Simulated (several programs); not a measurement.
# What each method gives for TiO2 (rutile)

Measured values to be reproduced:
- band gap: 3 eV (energy gap; a printed reference work on semiconductor band gaps and basic carrier properties)
- volume: 10.4 Å³ an atom (from the lattice constants; tetragonal a; a printed reference work on crystal structure types of electronic materials)

TiO2 in the rutile structure, relaxed with r2SCAN in the unnamed code, was computed with several methods. Space group P4_2/mnm (No. 136), tetragonal; conventional cell a = 4.597 Å, c = 2.953 Å, 10.40 Å³ an atom. Ti is surrounded by 6 O at 1.95–1.98 Å and 2 Ti at 2.95 Å; O is surrounded by 3 Ti at 1.95–1.98 Å. No spin polarisation and no zero-point or thermal motion.

```cif
data_structure
_symmetry_space_group_name_H-M 'P4_2/mnm'
_symmetry_Int_Tables_number 136
_cell_length_a 4.5969
_cell_length_b 4.5969
_cell_length_c 2.9535
_cell_angle_alpha 90.000
_cell_angle_beta 90.000
_cell_angle_gamma 90.000
_cell_volume 62.41
loop_
_atom_site_label
_atom_site_type_symbol
_atom_site_symmetry_multiplicity
_atom_site_Wyckoff_symbol
_atom_site_fract_x
_atom_site_fract_y
_atom_site_fract_z
_atom_site_occupancy
Ti1 Ti 2 a 0.00000 0.00000 0.00000 1
O1 O 4 f 0.30464 0.30464 0.00000 1
```

Gaps and times are for a single point on this cell; volume and bulk modulus come from each method's own relaxation or energy curve at fixed shape, which is too stiff where a cell has free coordinates or axes. Times are rough, from shared hosts (Arm Neoverse N1; Arm Neoverse V1; NVIDIA H100 80GB HBM3), and each method has its own mesh and cell size. A dagger marks a closed or tiny gap in a crystal that DFT finds insulating: a failure of the method or a wrong SCF state. A double dagger marks a value from a curve with shape and coordinates held. The energy curve of PM7 (MOPAC) is jagged, so its SCF state, and with it the gap, is in doubt. PM6 (MOPAC), PM7 (MOPAC), GFN1-xTB (tblite), GFN2-xTB (tblite) treat a cluster of cells at its zone centre, which samples few k points: where these miss a band edge, the gap comes out too large for that reason alone. Gaps from k meshes are read at a limited set of points (mesh, symmetry points, PBE's band edges), so each method's own least gap may be somewhat smaller. xTB and the PM methods were fitted mostly to molecules, and can miss a solid's gap by electronvolts. Minimal bases can be far off for gaps. Times of the plane-wave ladder aren't listed, since it ran on unlike processors and cards. GLLB-SC's gap includes the derivative discontinuity. d marks a direct gap, i an indirect one (no mark: not told apart), a dash a value that wasn't computed or didn't pass its checks.

```csv
method,kind,gap (eV),own volume (Å³/atom),bulk modulus (GPa),atoms computed,processor time
PBEsol,semilocal,–,10.33,–,6,–
light PBE (260 eV and a coarse mesh),light plane-wave,1.86 d,–,–,6,1.9 s
LDA,semilocal,1.80 d,10.06,–,6,–
GFN1-xTB (tblite),tight binding,1.45,9.65‡,138‡,cluster,–
PBE,semilocal,1.89 d,10.65,227‡,6,–
GFN2-xTB (tblite),tight binding,0.83,–,–,cluster,–
PM7 (MOPAC),semi-empirical,0.14†,–,–,cluster,–
PBE/SZV (CP2K),small basis,1.34 d,–,–,6,–
r2SCAN,semilocal,2.22 d,10.40,252‡,6,–
PM6 (MOPAC),semi-empirical,9.67,–,–,cluster,–
GLLB-SC (GPAW),model potential,3.84,–,–,6,–
PBE/DZVP (CP2K),small basis,1.79 d,–,–,6,–
HSE06,hybrid,3.38 d,–,–,6,–
PBE0,hybrid,4.14 d,–,–,6,–
Hartree-Fock,exact exchange,12.48 i,–,–,6,–
DDH-PBE0,hybrid,3.00 d,–,–,6,–
```

Against HSE06 (3.38 eV) and with closed or daggered gaps left aside, the nearest gap at the points sampled is that of DDH-PBE0 (-0.38 eV) and the farthest that of Hartree-Fock (+9.10 eV). HSE06 is only a yardstick of convenience, and nearness to it can be luck.

Volumes against r2SCAN's: PBEsol -0.7 %, LDA -3.3 %, PBE +2.4 %.

Comparison with experiment:
- Band gap, measured 3 eV: light PBE (260 eV and a coarse mesh) -1.14 eV, LDA -1.20 eV, GFN1-xTB (tblite) -1.55 eV, PBE -1.11 eV, GFN2-xTB (tblite) -2.17 eV, PM7 (MOPAC) -2.86 eV, PBE/SZV (CP2K) -1.66 eV, r2SCAN -0.78 eV, PM6 (MOPAC) +6.67 eV, GLLB-SC (GPAW) +0.84 eV, PBE/DZVP (CP2K) -1.21 eV, HSE06 +0.38 eV, PBE0 +1.14 eV, Hartree-Fock +9.48 eV, DDH-PBE0 0.00 eV.
- Volume, measured 10.4 Å³ an atom: PBEsol -0.8 %, LDA -3.3 %, PBE +2.4 %, r2SCAN 0.0 %.
The calculations are for a static lattice; samples hold vibrations, temperature and, in optical gaps, excitons. A measured value is shown where most reports agree with it, and only for the quantities listed.
